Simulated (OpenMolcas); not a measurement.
**MP2/ANO-S-VDZP run of BCl3 (boron trichloride)**

Wanted: a single-point energy of BCl3 (boron trichloride). 

The calculation is run with OpenMolcas 26.06.

7 further runs of the same task are left out: 7 set aside as unsound or not needed.

**Experimental background.**

Boron trichloride is a planar, trigonal molecule (D₃h) in which three equal B–Cl σ bonds are supplemented by π donation from chlorine into the otherwise empty boron p orbital.

The bond length from gas electron diffraction is 1.742 Å [6]. An older compiled value, 1.72 ± 0.01 Å [5], is short against the modern distance of about 1.74 Å, and the diffraction value is to be preferred. Being averaged over vibration, the latter exceeds the equilibrium distance by some thousandths of an ångström, which matters at the precision quoted.

The π system and the chlorine lone pairs appear in compiled ultraviolet photoelectron data for the gas. The first ionisation, from the in-plane lone-pair orbital 1a₂′, has an adiabatic energy of 11.64 ± 0.02 eV and a vertical energy of 11.73 ± 0.01 eV [4]. For the band assigned to 1e″, the out-of-plane lone pairs, the corresponding energies are 12.19 ± 0.04 and 12.39 ± 0.02 eV [4]; this assignment is disputed, and another study gives the band to the in-plane orbital 3e′. The π-bonding orbital 1a₂″ follows at 14.22 ± 0.02 eV adiabatic and 14.42 ± 0.01 eV vertical [4]. The vertical energies are the ones to set beside a calculation that keeps the cation at the neutral geometry; the adiabatic ones call for a relaxed cation.

The strength of the bonds is reflected in the enthalpy of formation of the gas from the elements, compiled as −96.5 kcal/mol at 298 K [1, 2]. The value of −403.76 kJ/mol in another reference work [3] is the same figure in other units, so the three entries are best counted as one.

Sources

[1] a printed reference work, on thermochemical data for barium, beryllium, bismuth, boron compounds
[2] a printed reference work, on standard thermodynamic properties of inorganic and organic compounds
[3] a printed reference work, on standard thermodynamic data of inorganic and organic substances
[4] a printed reference work, on ultraviolet photoelectron ionization energies of small molecules
[5] a printed reference work, on bond lengths and angles of inorganic molecules
[6] a printed reference work, on gas-phase structures of small inorganic molecules

The runs below aren't set against these values.

**1. Starting point**

The species is BCl3 (4 atoms), meant as a singlet with charge 0. As SMILES, `ClB(Cl)Cl`. Geometry: relaxed at PBE0-D4/def2-TZVP.

Bond lengths: Cl1–B2 1.737 Å, B2–Cl3 1.737 Å, B2–Cl4 1.737 Å. Angles: Cl1–B2–Cl3 120.0°, Cl1–B2–Cl4 120.0°, Cl3–B2–Cl4 120.0°.

**2. A single-point energy at MP2/ANO-S-VDZP**

The input, job.input:

```
>>> EXPORT MOLCAS_PRINT=2

&GATEWAY
 COORD
 4
 angstrom
 Cl      -0.257920       0.516440       1.638340
 B        0.000000       0.000000      -0.000010
 Cl       0.942010      -1.423060      -0.324000
 Cl      -0.684100       0.906610      -1.314320
 BASIS = ANO-S-VDZP
 GROUP = NoSym

&SEWARD

&SCF
 PRORBITALS = 1 1

&MBPT2
 FROZEN = 0
```

The run is started by

```
$ export MOLCAS_MEM=1860
$ pymolcas job.input > job.log
```

What it wrote:

```text
--- Start Module: gateway ---
[...]
--- Stop Module: gateway /rc=_RC_ALL_IS_WELL_ ---
[...]
      Basis functions           68
[...]
--- Start Module: scf ---
[...]
       Convergence after  11 Iterations
[...]
::    Total SCF energy                              -1403.3420542889
[...]
      Total spin, S                                     0.0000000000
[...]
      Total electronic charge=   56.000000
      Total            charge=   -0.000000
[...]
      Dipole Moment (debye):
      Origin of the operator (angstrom)=   -0.0000   -0.0000    0.0000
                   X= -6.0809E-05               Y=  9.5665E-05               Z= -1.2686E-04           Total=  1.7013E-04
      Quadrupole Moment (debye*angstrom):
[...]
--- Stop Module: scf /rc=_RC_ALL_IS_WELL_ ---
[...]
--- Start Module: mbpt2 ---
[...]
WARNING!
Default frozen orbitals as non valence orbitals is overwritten by user input.
Default values:  16
[...]
       Reference weight ( Cref**2 )         =        0.82122
::    Total MBPT2 energy                            -1403.8698479915
[...]
      Total MBPT2 calculations                           0.24      0.28
--- Stop Module: mbpt2 /rc=_RC_ALL_IS_WELL_ ---
[...]
```

Wall time 5.4 s (1 thread of Arm Neoverse V1, shared host); peak memory 0.41 GiB.

**3. Results**

Level: MP2/ANO-S-VDZP.

| quantity | value |
| --- | --- |
| total energy | -1403.86985 Eh |
| dipole moment (mean-field density) | 0.00 D |
| HOMO energy (Hartree–Fock orbitals) | -12.51 eV |
| LUMO energy (Hartree–Fock orbitals) | 2.13 eV |
| HOMO–LUMO gap (Hartree–Fock orbitals) | 14.65 eV |
| correlation energy | -527.8 mEh |
